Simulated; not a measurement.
# KF: the potential curve near its minimum, part 3 of 3

The task, for KF: the potential curve near its minimum.

Gaussian bases. Earlier steps stand in the parts before.

## Step 29: Bond length 2.3854 Å, r2SCAN-D4/def2-QZVPP

Input file input.yaml:

```yaml
crystal:
  periodic: [false, false, false]
  atoms:
    - { symbol: F, position_ang: [0.0, 0.0, 0.0] }
    - { symbol: K, position_ang: [0.0, 0.0, 2.3854] }
basis:
  gaussian: { orbitals: def2-QZVPP.json }
hamiltonian:
  xc: r2scan
  dispersion: d4
```

Started as:

```
dft run input.yaml --threads 2 --pin off --max-ram 5120MiB --backend cpu --events-out ev --progress --plain --runs-dir out
```

What it wrote, cut to the lines that bear on the results:

```text
Warning: RAYON_NUM_THREADS=2 ignored (pool sized by the plan → 2); use --threads N
[...]
Functional definition: r2SCAN
[...]
602 factors; their error is unknown
[...]
mean field -19042.47469485 eV, -699.7980375830 hartree, gradient 7.8e-5 eV, S^2 0.000000; 0 other end points of the search recorded, 0 dependent functions left out
reference -19042.47472359 eV, -699.7980386391 hartree; 14, 14 occupied and 113, 113 virtual orbitals, 602 factors
Total energy: -19042.47716466 eV, -699.7981283465 hartree
```

Wall time 3.4 s (2 threads of Intel Xeon at 2.50GHz (Skylake/Cascade Lake), shared host); peak memory 0.15 GiB.

## Step 30: Bond length 2.4948 Å, r2SCAN-D4/def2-QZVPP

Changes to input.yaml since step 29:

```diff
@@ -4,3 +4,3 @@
     - { symbol: F, position_ang: [0.0, 0.0, 0.0] }
-    - { symbol: K, position_ang: [0.0, 0.0, 2.3854] }
+    - { symbol: K, position_ang: [0.0, 0.0, 2.4948] }
 basis:
```

Started as:

```
dft run input.yaml --threads 2 --pin off --max-ram 5120MiB --backend cpu --events-out ev --progress --plain --runs-dir out
```

What it wrote, cut to the lines that bear on the results:

```text
Warning: RAYON_NUM_THREADS=2 ignored (pool sized by the plan → 2); use --threads N
[...]
[... 1 set-up line as earlier in the session ...]
[...]
602 factors; their error is unknown
[...]
mean field -19042.33356211 eV, -699.7928510503 hartree, gradient 7.6e-5 eV, S^2 0.000000; 0 other end points of the search recorded, 0 dependent functions left out
reference -19042.33359326 eV, -699.7928521949 hartree; 14, 14 occupied and 113, 113 virtual orbitals, 602 factors
Total energy: -19042.33604418 eV, -699.7929422648 hartree
```

Wall time 3.5 s (2 threads of Intel Xeon at 2.50GHz (Skylake/Cascade Lake), shared host); peak memory 0.15 GiB.

## Step 31: Bond length 1.9258 Å, B3LYP-D4/def2-QZVPP

Input file input.yaml:

```yaml
crystal:
  periodic: [false, false, false]
  atoms:
    - { symbol: F, position_ang: [0.0, 0.0, 0.0] }
    - { symbol: K, position_ang: [0.0, 0.0, 1.9258] }
basis:
  gaussian: { orbitals: def2-QZVPP.json }
hamiltonian:
  xc: { name: B3LYP }
  dispersion: d4
```

Started as:

```
dft run input.yaml --threads 2 --pin off --max-ram 5120MiB --backend cpu --events-out ev --progress --plain --runs-dir out
```

What it wrote, cut to the lines that bear on the results:

```text
Warning: RAYON_NUM_THREADS=2 ignored (pool sized by the plan → 2); use --threads N
[...]
Functional definition: B3LYP
[...]
618 factors; their error is unknown
[...]
mean field -19044.77422429 eV, -699.8825437311 hartree, gradient 4.4e-5 eV, S^2 0.000000; 0 other end points of the search recorded, 0 dependent functions left out
reference -19044.77445896 eV, -699.8825523549 hartree; 14, 14 occupied and 113, 113 virtual orbitals, 618 factors
Total energy: -19044.79712379 eV, -699.8833852722 hartree
```

Wall time 2.4 s (2 threads of Intel Xeon at 2.50GHz (Skylake/Cascade Lake), shared host); peak memory 0.18 GiB.

## Step 32: Bond length 2.0133 Å, B3LYP-D4/def2-QZVPP

Changes to input.yaml since step 31:

```diff
@@ -4,3 +4,3 @@
     - { symbol: F, position_ang: [0.0, 0.0, 0.0] }
-    - { symbol: K, position_ang: [0.0, 0.0, 1.9258] }
+    - { symbol: K, position_ang: [0.0, 0.0, 2.0133] }
 basis:
```

Started as:

```
dft run input.yaml --threads 2 --pin off --max-ram 5120MiB --backend cpu --events-out ev --progress --plain --runs-dir out
```

What it wrote, cut to the lines that bear on the results:

```text
Warning: RAYON_NUM_THREADS=2 ignored (pool sized by the plan → 2); use --threads N
[...]
[... 1 set-up line as earlier in the session ...]
[...]
618 factors; their error is unknown
[...]
mean field -19045.02836751 eV, -699.8918833222 hartree, gradient 2.7e-5 eV, S^2 0.000000; 0 other end points of the search recorded, 0 dependent functions left out
reference -19045.02860543 eV, -699.8918920654 hartree; 14, 14 occupied and 113, 113 virtual orbitals, 618 factors
Total energy: -19045.05110315 eV, -699.8927188413 hartree
```

Wall time 2.3 s (2 threads of Intel Xeon at 2.50GHz (Skylake/Cascade Lake), shared host); peak memory 0.18 GiB.

## Step 33: Bond length 2.0899 Å, B3LYP-D4/def2-QZVPP

Changes to input.yaml since step 32:

```diff
@@ -4,3 +4,3 @@
     - { symbol: F, position_ang: [0.0, 0.0, 0.0] }
-    - { symbol: K, position_ang: [0.0, 0.0, 2.0133] }
+    - { symbol: K, position_ang: [0.0, 0.0, 2.0899] }
 basis:
```

Started as:

```
dft run input.yaml --threads 2 --pin off --max-ram 5120MiB --backend cpu --events-out ev --progress --plain --runs-dir out
```

What it wrote, cut to the lines that bear on the results:

```text
Warning: RAYON_NUM_THREADS=2 ignored (pool sized by the plan → 2); use --threads N
[...]
[... 1 set-up line as earlier in the session ...]
[...]
618 factors; their error is unknown
[...]
mean field -19045.14334216 eV, -699.8961085625 hartree, gradient 5.7e-5 eV, S^2 0.000000; 0 other end points of the search recorded, 0 dependent functions left out
reference -19045.14358338 eV, -699.8961174273 hartree; 14, 14 occupied and 113, 113 virtual orbitals, 618 factors
Total energy: -19045.16593563 eV, -699.8969388571 hartree
```

Wall time 2.4 s (2 threads of Intel Xeon at 2.50GHz (Skylake/Cascade Lake), shared host); peak memory 0.18 GiB.

## Step 34: Bond length 2.1446 Å, B3LYP-D4/def2-QZVPP

Changes to input.yaml since step 33:

```diff
@@ -4,3 +4,3 @@
     - { symbol: F, position_ang: [0.0, 0.0, 0.0] }
-    - { symbol: K, position_ang: [0.0, 0.0, 2.0899] }
+    - { symbol: K, position_ang: [0.0, 0.0, 2.1446] }
 basis:
```

Started as:

```
dft run input.yaml --threads 2 --pin off --max-ram 5120MiB --backend cpu --events-out ev --progress --plain --runs-dir out
```

What it wrote, cut to the lines that bear on the results:

```text
Warning: RAYON_NUM_THREADS=2 ignored (pool sized by the plan → 2); use --threads N
[...]
[... 1 set-up line as earlier in the session ...]
[...]
618 factors; their error is unknown
[...]
mean field -19045.17970172 eV, -699.8974447516 hartree, gradient 7.5e-5 eV, S^2 0.000000; 0 other end points of the search recorded, 0 dependent functions left out
reference -19045.17994554 eV, -699.8974537118 hartree; 14, 14 occupied and 113, 113 virtual orbitals, 618 factors
Total energy: -19045.20219443 eV, -699.8982713435 hartree
```

It took 2.5 s on 2 threads of Intel Xeon at 2.50GHz (Skylake/Cascade Lake), shared host; peak memory 0.18 GiB.

## Step 35: Bond length 2.1884 Å, B3LYP-D4/def2-QZVPP

Changes to input.yaml since step 34:

```diff
@@ -4,3 +4,3 @@
     - { symbol: F, position_ang: [0.0, 0.0, 0.0] }
-    - { symbol: K, position_ang: [0.0, 0.0, 2.1446] }
+    - { symbol: K, position_ang: [0.0, 0.0, 2.1884] }
 basis:
```

Started as:

```
dft run input.yaml --threads 2 --pin off --max-ram 5120MiB --backend cpu --events-out ev --progress --plain --runs-dir out
```

What it wrote, cut to the lines that bear on the results:

```text
Warning: RAYON_NUM_THREADS=2 ignored (pool sized by the plan → 2); use --threads N
[...]
[... 1 set-up line as earlier in the session ...]
[...]
618 factors; their error is unknown
[...]
mean field -19045.18725888 eV, -699.8977224723 hartree, gradient 7.4e-5 eV, S^2 0.000000; 0 other end points of the search recorded, 0 dependent functions left out
reference -19045.18750490 eV, -699.8977315134 hartree; 14, 14 occupied and 113, 113 virtual orbitals, 618 factors
Total energy: -19045.20967192 eV, -699.8985461364 hartree
```

Run time: 2.5 s. Hardware: 2 threads of Intel Xeon at 2.50GHz (Skylake/Cascade Lake), shared host; peak memory 0.18 GiB.

## Step 36: Bond length 2.2431 Å, B3LYP-D4/def2-QZVPP

Changes to input.yaml since step 35:

```diff
@@ -4,3 +4,3 @@
     - { symbol: F, position_ang: [0.0, 0.0, 0.0] }
-    - { symbol: K, position_ang: [0.0, 0.0, 2.1884] }
+    - { symbol: K, position_ang: [0.0, 0.0, 2.2431] }
 basis:
```

Started as:

```
dft run input.yaml --threads 2 --pin off --max-ram 5120MiB --backend cpu --events-out ev --progress --plain --runs-dir out
```

What it wrote, cut to the lines that bear on the results:

```text
Warning: RAYON_NUM_THREADS=2 ignored (pool sized by the plan → 2); use --threads N
[...]
[... 1 set-up line as earlier in the session ...]
[...]
618 factors; their error is unknown
[...]
mean field -19045.17497361 eV, -699.8972709970 hartree, gradient 4.4e-5 eV, S^2 0.000000; 0 other end points of the search recorded, 0 dependent functions left out
reference -19045.17522253 eV, -699.8972801445 hartree; 14, 14 occupied and 113, 113 virtual orbitals, 618 factors
Total energy: -19045.19728997 eV, -699.8980911080 hartree
```

Run time: 2.5 s. Hardware: 2 threads of Intel Xeon at 2.50GHz (Skylake/Cascade Lake), shared host; peak memory 0.18 GiB.

## Step 37: Bond length 2.3088 Å, B3LYP-D4/def2-QZVPP

Changes to input.yaml since step 36:

```diff
@@ -4,3 +4,3 @@
     - { symbol: F, position_ang: [0.0, 0.0, 0.0] }
-    - { symbol: K, position_ang: [0.0, 0.0, 2.2431] }
+    - { symbol: K, position_ang: [0.0, 0.0, 2.3088] }
 basis:
```

Started as:

```
dft run input.yaml --threads 2 --pin off --max-ram 5120MiB --backend cpu --events-out ev --progress --plain --runs-dir out
```

What it wrote, cut to the lines that bear on the results:

```text
Warning: RAYON_NUM_THREADS=2 ignored (pool sized by the plan → 2); use --threads N
[...]
[... 1 set-up line as earlier in the session ...]
[...]
618 factors; their error is unknown
[...]
mean field -19045.13505060 eV, -699.8958038535 hartree, gradient 4.8e-5 eV, S^2 0.000000; 0 other end points of the search recorded, 0 dependent functions left out
reference -19045.13530322 eV, -699.8958131369 hartree; 14, 14 occupied and 113, 113 virtual orbitals, 618 factors
Total energy: -19045.15725961 eV, -699.8966200195 hartree
```

Wall time 2.4 s (2 threads of Intel Xeon at 2.50GHz (Skylake/Cascade Lake), shared host); peak memory 0.18 GiB.

## Step 38: Bond length 2.3854 Å, B3LYP-D4/def2-QZVPP

Changes to input.yaml since step 37:

```diff
@@ -4,3 +4,3 @@
     - { symbol: F, position_ang: [0.0, 0.0, 0.0] }
-    - { symbol: K, position_ang: [0.0, 0.0, 2.3088] }
+    - { symbol: K, position_ang: [0.0, 0.0, 2.3854] }
 basis:
```

Started as:

```
dft run input.yaml --threads 2 --pin off --max-ram 5120MiB --backend cpu --events-out ev --progress --plain --runs-dir out
```

What it wrote, cut to the lines that bear on the results:

```text
Warning: RAYON_NUM_THREADS=2 ignored (pool sized by the plan → 2); use --threads N
[...]
[... 1 set-up line as earlier in the session ...]
[...]
618 factors; their error is unknown
[...]
mean field -19045.06270841 eV, -699.8931453271 hartree, gradient 2.6e-5 eV, S^2 0.000000; 0 other end points of the search recorded, 0 dependent functions left out
reference -19045.06296564 eV, -699.8931547798 hartree; 14, 14 occupied and 113, 113 virtual orbitals, 618 factors
Total energy: -19045.08481816 eV, -699.8939578453 hartree
```

Run time: 2.2 s. Hardware: 2 threads of Intel Xeon at 2.50GHz (Skylake/Cascade Lake), shared host; peak memory 0.18 GiB.

## Step 39: Bond length 2.4948 Å, B3LYP-D4/def2-QZVPP

Changes to input.yaml since step 38:

```diff
@@ -4,3 +4,3 @@
     - { symbol: F, position_ang: [0.0, 0.0, 0.0] }
-    - { symbol: K, position_ang: [0.0, 0.0, 2.3854] }
+    - { symbol: K, position_ang: [0.0, 0.0, 2.4948] }
 basis:
```

Started as:

```
dft run input.yaml --threads 2 --pin off --max-ram 5120MiB --backend cpu --events-out ev --progress --plain --runs-dir out
```

What it wrote, cut to the lines that bear on the results:

```text
Warning: RAYON_NUM_THREADS=2 ignored (pool sized by the plan → 2); use --threads N
[...]
[... 1 set-up line as earlier in the session ...]
[...]
618 factors; their error is unknown
[...]
mean field -19044.92694658 eV, -699.8881561716 hartree, gradient 5.0e-5 eV, S^2 0.000000; 0 other end points of the search recorded, 0 dependent functions left out
reference -19044.92721080 eV, -699.8881658815 hartree; 14, 14 occupied and 113, 113 virtual orbitals, 618 factors
Total energy: -19044.94902465 eV, -699.8889675256 hartree
```

Run time: 2.1 s. Hardware: 2 threads of Intel Xeon at 2.50GHz (Skylake/Cascade Lake), shared host; peak memory 0.18 GiB.

## Step 40: The levels compared

| level | F1–K2 (Å) | rotational constants (MHz) | dipole (D) | CPU time |
| --- | --- | --- | --- | --- |
| PBE0-D4/def2-TZVPP | 2.1884 | 8262.9 | 8.54 | 9.7 s |

Constants are for the commonest isotopes at the equilibrium geometry; times are CPU times of the relaxations.

## Step 41: All points

Energy above each level's lowest point, in eV:

| bond length (Å) | PBE0-D4/def2-QZVPP | PBE-D4/def2-QZVPP | r2SCAN-D4/def2-QZVPP | B3LYP-D4/def2-QZVPP |
| --- | --- | --- | --- | --- |
| 1.9258 | 0.3667 | 0.3828 | 0.3844 | 0.4125 |
| 2.0133 | 0.1313 | 0.1438 | 0.1414 | 0.1586 |
| 2.0899 | 0.0299 | 0.0375 | 0.0348 | 0.0437 |
| 2.1446 | 0.0017 | 0.0053 | 0.0037 | 0.0075 |
| 2.1884 | 0.0000 | 0.0000 | 0.0000 | 0.0000 |
| 2.2431 | 0.0187 | 0.0140 | 0.0166 | 0.0124 |
| 2.3088 | 0.0651 | 0.0548 | 0.0611 | 0.0524 |
| 2.3854 | 0.1438 | 0.1266 | 0.1380 | 0.1249 |
| 2.4948 | 0.2865 | 0.2598 | 0.2792 | 0.2606 |

From a polynomial through each level's points:

| level | re (Å) | ωe (cm⁻¹) | CPU time of the points |
| --- | --- | --- | --- |
| PBE0-D4/def2-QZVPP | 2.1708 | 424 | 34 s |
| PBE-D4/def2-QZVPP | 2.1808 | 413 | 29 s |
| r2SCAN-D4/def2-QZVPP | 2.1760 | 423 | 50 s |
| B3LYP-D4/def2-QZVPP | 2.1860 | 419 | 37 s |

## Step 42: Results

The summary covers parts 1 to 3.

```
                   quantity     value
F1–K2 at PBE0-D4/def2-TZVPP   2.188 Å
    re, B3LYP-D4/def2-QZVPP  2.1860 Å
    ωe, B3LYP-D4/def2-QZVPP  419 cm⁻¹
```

What this shows: Measured dipole moment of FK: 8.59255 D (Liu, Meijer, Perez-Rios, Phys. Chem. Chem. Phys. 22 (2020) 24191). This calculation gives 8.54 D (-0.6 %). That is PBE0-D4/def2-TZVPP. The minimum moves by 0.015 Å and the harmonic frequency by 11 cm⁻¹ across the levels. Measured frequency of FK: 426 cm⁻¹ (a printed reference work, textbook). This calculation gives 419 cm⁻¹ (-1.7 %). That is the harmonic value at B3LYP-D4/def2-QZVPP, for average atomic masses. The misses by level: PBE0-D4/def2-QZVPP -0.5 %; PBE-D4/def2-QZVPP -3.1 %; r2SCAN-D4/def2-QZVPP -0.6 %; B3LYP-D4/def2-QZVPP -1.7 %.
